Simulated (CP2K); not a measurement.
**GeH4 (germane) at PM6**

What is the vertical singlet–triplet gap of GeH4 (germane) at PM6? 

The calculation is run with CP2K 2026.2.

7 further runs of the same task are left out: 2 that didn't finish, 5 set aside as unsound or not needed.

**What is known from experiment.**

All the values below are taken from reference works and serve as general checks on a calculation rather than fine tests.

The Ge-H bond length of the tetrahedral molecule is given as 1.5251 Å, from infrared and Raman spectroscopy [2], and as 1.527 Å [1]. The two differ by about 0.002 Å, so either can serve as the reference for a computed geometry.

The fundamentals from vibrational spectroscopy are ν1 (a1) at 2106 cm⁻¹, ν2 (e) at 930.9 cm⁻¹, ν3 (t2) at 2113.6 cm⁻¹ and ν4 (t2) at 819.3 cm⁻¹ [3]. The antisymmetric stretch is also listed at 2114 cm⁻¹ [1]. In these older values the two stretches lie about 8 cm⁻¹ apart; later high-resolution work puts them closer still, within roughly 1 cm⁻¹, so their order is a poor test of a harmonic calculation. Against a static calculation, zero-point motion lengthens the bond by roughly 0.01 Å, and anharmonicity lowers the stretching fundamentals by roughly 80 cm⁻¹ from their harmonic values.

Soft X-ray absorption shows Ge 3p excitation lines at 124.7 and 129.7 eV [4]. These compare with energies of core-excited states, not with ground-state orbital energies.

The ⁷³Ge NMR shift is −283.7 ppm relative to Me4Ge [5], probably measured in the liquid or in solution rather than in the gas, so it is only a rough guide for the free molecule; a computed counterpart needs the shielding of both molecules at the same level of theory.

Two energies call for caution. The proton affinity, for formation of GeH5⁺, is 166.2 kcal/mol from work of 1980 [6]; it is tied to the scale of its time, and the later scale is higher. The first ionisation potential is listed as 11.33 eV [6], an old onset value well above the adiabatic threshold of about 10.5 eV from later photoionisation work, and it is not a sound reference for an adiabatic calculation.

Sources

[1] a printed reference work, on XH stretching frequencies of simple hydrides
[2] a printed reference work, on gas-phase molecular structures, bond lengths and angles
[3] a printed reference work, on vibrational frequencies of small polyatomic molecules
[4] a printed reference work, on synchrotron absorption and photoionization spectroscopy of molecules
[5] a printed reference work, on NMR chemical shifts of germanium, tin and lead
[6] a printed reference work, on gas-phase ion energetics and ionization potentials

This is context; the session makes no direct comparison.

## 1. The structure to begin with

GeH4: 5 atoms, total charge 0, spin state singlet. As SMILES, `[GeH4]`. Geometry: relaxed at PBE0-D4/def2-TZVP.

Bond lengths: Ge1–H2 1.534 Å, Ge1–H3 1.534 Å, Ge1–H4 1.534 Å, Ge1–H5 1.534 Å. Angles: H2–Ge1–H3 109.5°, H2–Ge1–H4 109.5°, H2–Ge1–H5 109.5°, H3–Ge1–H4 109.5°, H3–Ge1–H5 109.5°, H4–Ge1–H5 109.5°.

## 2. The energy at PM6

job.inp

```
&GLOBAL
   PROJECT_NAME job
   RUN_TYPE ENERGY
   PRINT_LEVEL MEDIUM
&END GLOBAL

&FORCE_EVAL
   METHOD QS
   &DFT
      # Quickstep
      &QS
         METHOD PM6
         EPS_DEFAULT 1.0E-10
         &SE
            &COULOMB
               CUTOFF [angstrom] 50
               RC_RANGE [angstrom] 0
            &END COULOMB
            &EXCHANGE
               CUTOFF [angstrom] 50
               RC_RANGE [angstrom] 0
            &END EXCHANGE
         &END SE
      &END QS
      &POISSON
         PERIODIC NONE
         POISSON_SOLVER ANALYTIC
      &END POISSON
      # SCF settings
      &SCF
         SCF_GUESS ATOMIC
         EPS_SCF 1.0E-06
         MAX_SCF 150
         ADDED_MOS 4
         &DIAGONALIZATION
            ALGORITHM STANDARD
         &END DIAGONALIZATION
         &MIXING
            METHOD DIRECT_P_MIXING
            ALPHA 0.4
         &END MIXING
      &END SCF
      &PRINT
         &MOMENTS
            PERIODIC F
            REFERENCE COM
            MAX_MOMENT 1
         &END MOMENTS
         &MO ON
            ENERGIES T
            OCCUPATION_NUMBERS T
            NDIGITS 6
            &EACH
               QS_SCF 0
            &END EACH
            ADD_LAST NUMERIC
         &END MO
         &HIRSHFELD OFF
         &END HIRSHFELD
      &END PRINT
   &END DFT
   &SUBSYS
      &CELL
         ABC 10.4 10.2 10.2
         PERIODIC NONE
      &END CELL
      &COORD
         Ge     0.000100     0.000100     0.000000
         H      1.148100    -0.756300     0.680600
         H     -1.238800    -0.030000     0.904200
         H     -0.329200    -0.669100    -1.340600
         H      0.419800     1.455400    -0.244100
      &END COORD
      &TOPOLOGY
         &CENTER_COORDINATES
         &END CENTER_COORDINATES
      &END TOPOLOGY
   &END SUBSYS
&END FORCE_EVAL
```

Launch:

```
$ OMP_NUM_THREADS=1 cp2k.psmp -i job.inp -o job.out
```

The program printed:

```text
CP2K| version string:                                       CP2K version 2026.2
[...]
 GLOBAL| Method name                                                        CP2K
[...]
 GLOBAL| Run type                                                         ENERGY
[...]
                             - Atoms:                                          5
[...]
                             - Spherical basis functions:                      8
[...]
 Number of electrons:                                                          8
[...]
     1 P_Mix/Diag. 0.40E+00    0.0     0.81892918        -3.0633597293 -3.06E+00
[...]
    12 DIIS/Diag.  0.29E-07    0.0     0.00000017        -4.9180049630 -4.04E-09
  *** SCF run converged in    12 steps ***
  Core-core repulsion energy [eV]:                            153.91028297056775
  Core Hamiltonian energy [eV]:                              -194.57614283699269
  Two-electron integral energy [eV]:                         -186.31972198048047
  Electronic energy [eV]:                                    -287.73600382723288
  Total energy [eV]:                                         -133.82572085666519
  Atomic reference energy [eV]:                               134.57894354221798
  Heat of formation [kcal/mol]:                                17.36972914446205
[...]
 SE_DIPOLE| Moment [Debye]          0.00031463       0.00020839      -0.00003218
 SE_DIPOLE| Derivative [a.u.]       0.00000000       0.00000000       0.00000000
 ENERGY| Total FORCE_EVAL ( QS ) energy [hartree]             -4.918004963000854
[...]
```

Run time: 0.2 s. Hardware: 1 thread of Arm Neoverse V2, shared host.

## 3. The triplet

run.inp

```
&GLOBAL
 PROJECT_NAME run
 RUN_TYPE ENERGY
 PRINT_LEVEL MEDIUM
&END GLOBAL

&FORCE_EVAL
 METHOD QS
 &DFT
  MULTIPLICITY 3
  UKS T
  &QS
   METHOD PM6
   EPS_DEFAULT 1.0E-10
   &SE
    &COULOMB
     CUTOFF [angstrom] 50
     RC_RANGE [angstrom] 0
    &END COULOMB
    &EXCHANGE
     CUTOFF [angstrom] 50
     RC_RANGE [angstrom] 0
    &END EXCHANGE
   &END SE
  &END QS
  # no periodic images
  &POISSON
   PERIODIC NONE
   POISSON_SOLVER ANALYTIC
  &END POISSON
  # self-consistent field
  &SCF
   SCF_GUESS ATOMIC
   EPS_SCF 1.0E-06
   MAX_SCF 150
   ADDED_MOS 4
   &DIAGONALIZATION
    ALGORITHM STANDARD
   &END DIAGONALIZATION
   &MIXING
    METHOD DIRECT_P_MIXING
    ALPHA 0.4
   &END MIXING
  &END SCF
  &PRINT
   &MOMENTS
    PERIODIC F
    REFERENCE COM
    MAX_MOMENT 1
   &END MOMENTS
   &MO ON
    ENERGIES T
    OCCUPATION_NUMBERS T
    NDIGITS 6
    &EACH
     QS_SCF 0
    &END EACH
    ADD_LAST NUMERIC
   &END MO
   &HIRSHFELD OFF
   &END HIRSHFELD
  &END PRINT
 &END DFT
 &SUBSYS
  &CELL
   ABC 10.4 10.2 10.2
   PERIODIC NONE
  &END CELL
  &COORD
   Ge     0.000100     0.000100     0.000000
   H      1.148100    -0.756300     0.680600
   H     -1.238800    -0.030000     0.904200
   H     -0.329200    -0.669100    -1.340600
   H      0.419800     1.455400    -0.244100
  &END COORD
  &TOPOLOGY
   &CENTER_COORDINATES
   &END CENTER_COORDINATES
  &END TOPOLOGY
 &END SUBSYS
&END FORCE_EVAL
```

Launch:

```
$ OMP_NUM_THREADS=1 cp2k.psmp -i run.inp > run.out 2>&1
```

The program printed:

```text
CP2K| version string:                                       CP2K version 2026.2
[...]
 GLOBAL| Method name                                                        CP2K
[...]
 GLOBAL| Run type                                                         ENERGY
[...]
 *** WARNING in qs_environment.F:2210 :: More added MOs requested than     ***
 *** available. The full set of unoccupied MOs will be used. Use           ***
 *** 'ADDED_MOS -1' to always use all available MOs and to get rid of this ***
[...]
                             - Atoms:                                          5
[...]
                             - Spherical basis functions:                      8
[...]
 Number of electrons:                                                          5
[...]
     1 P_Mix/Diag. 0.40E+00    0.0     0.41383715        -3.0633597293 -3.06E+00
[...]
    22 DIIS/Diag.  0.25E-06    0.0     0.00000042        -4.6916095695 -4.94E-12
  *** SCF run converged in    22 steps ***
  Core-core repulsion energy [eV]:                            153.91028297056775
  Core Hamiltonian energy [eV]:                              -184.80290236402334
  Two-electron integral energy [eV]:                         -193.54513901220218
  Electronic energy [eV]:                                    -281.57547187012443
  Total energy [eV]:                                         -127.66518889955665
  Atomic reference energy [eV]:                               134.57894354221798
  Heat of formation [kcal/mol]:                               159.43498226710909
[...]
 SE_DIPOLE| Moment [Debye]         -1.22962686      -0.02961367       0.89757110
 SE_DIPOLE| Derivative [a.u.]       0.00000000       0.00000000       0.00000000
 ENERGY| Total FORCE_EVAL ( QS ) energy [hartree]             -4.691609569455876
[...]
```

Run time: 0.22 s. Hardware: 1 thread of Arm Neoverse V2, shared host.

## 4. Outcome

Level: PM6.

| quantity | value |
| --- | --- |
| singlet: total energy | -4.91800 Eh |
| singlet: dipole moment | 0.00 D |
| singlet: HOMO energy | -12.15 eV |
| singlet: LUMO energy | 2.34 eV |
| singlet: HOMO–LUMO gap | 14.49 eV |
| singlet: heat of formation | 17.4 kcal/mol |
| triplet: total energy | -4.69161 Eh |
| triplet: dipole moment | 1.52 D |
| triplet: HOMO energy (highest over α and β) | -5.77 eV |
| triplet: LUMO energy (lowest over α and β) | -4.08 eV |
| triplet: heat of formation | 159.4 kcal/mol |
| vertical energy of the triplet above the singlet | 6.161 eV |

In words: At this shape the triplet lies 6.16 eV (142 kcal/mol) above the singlet.
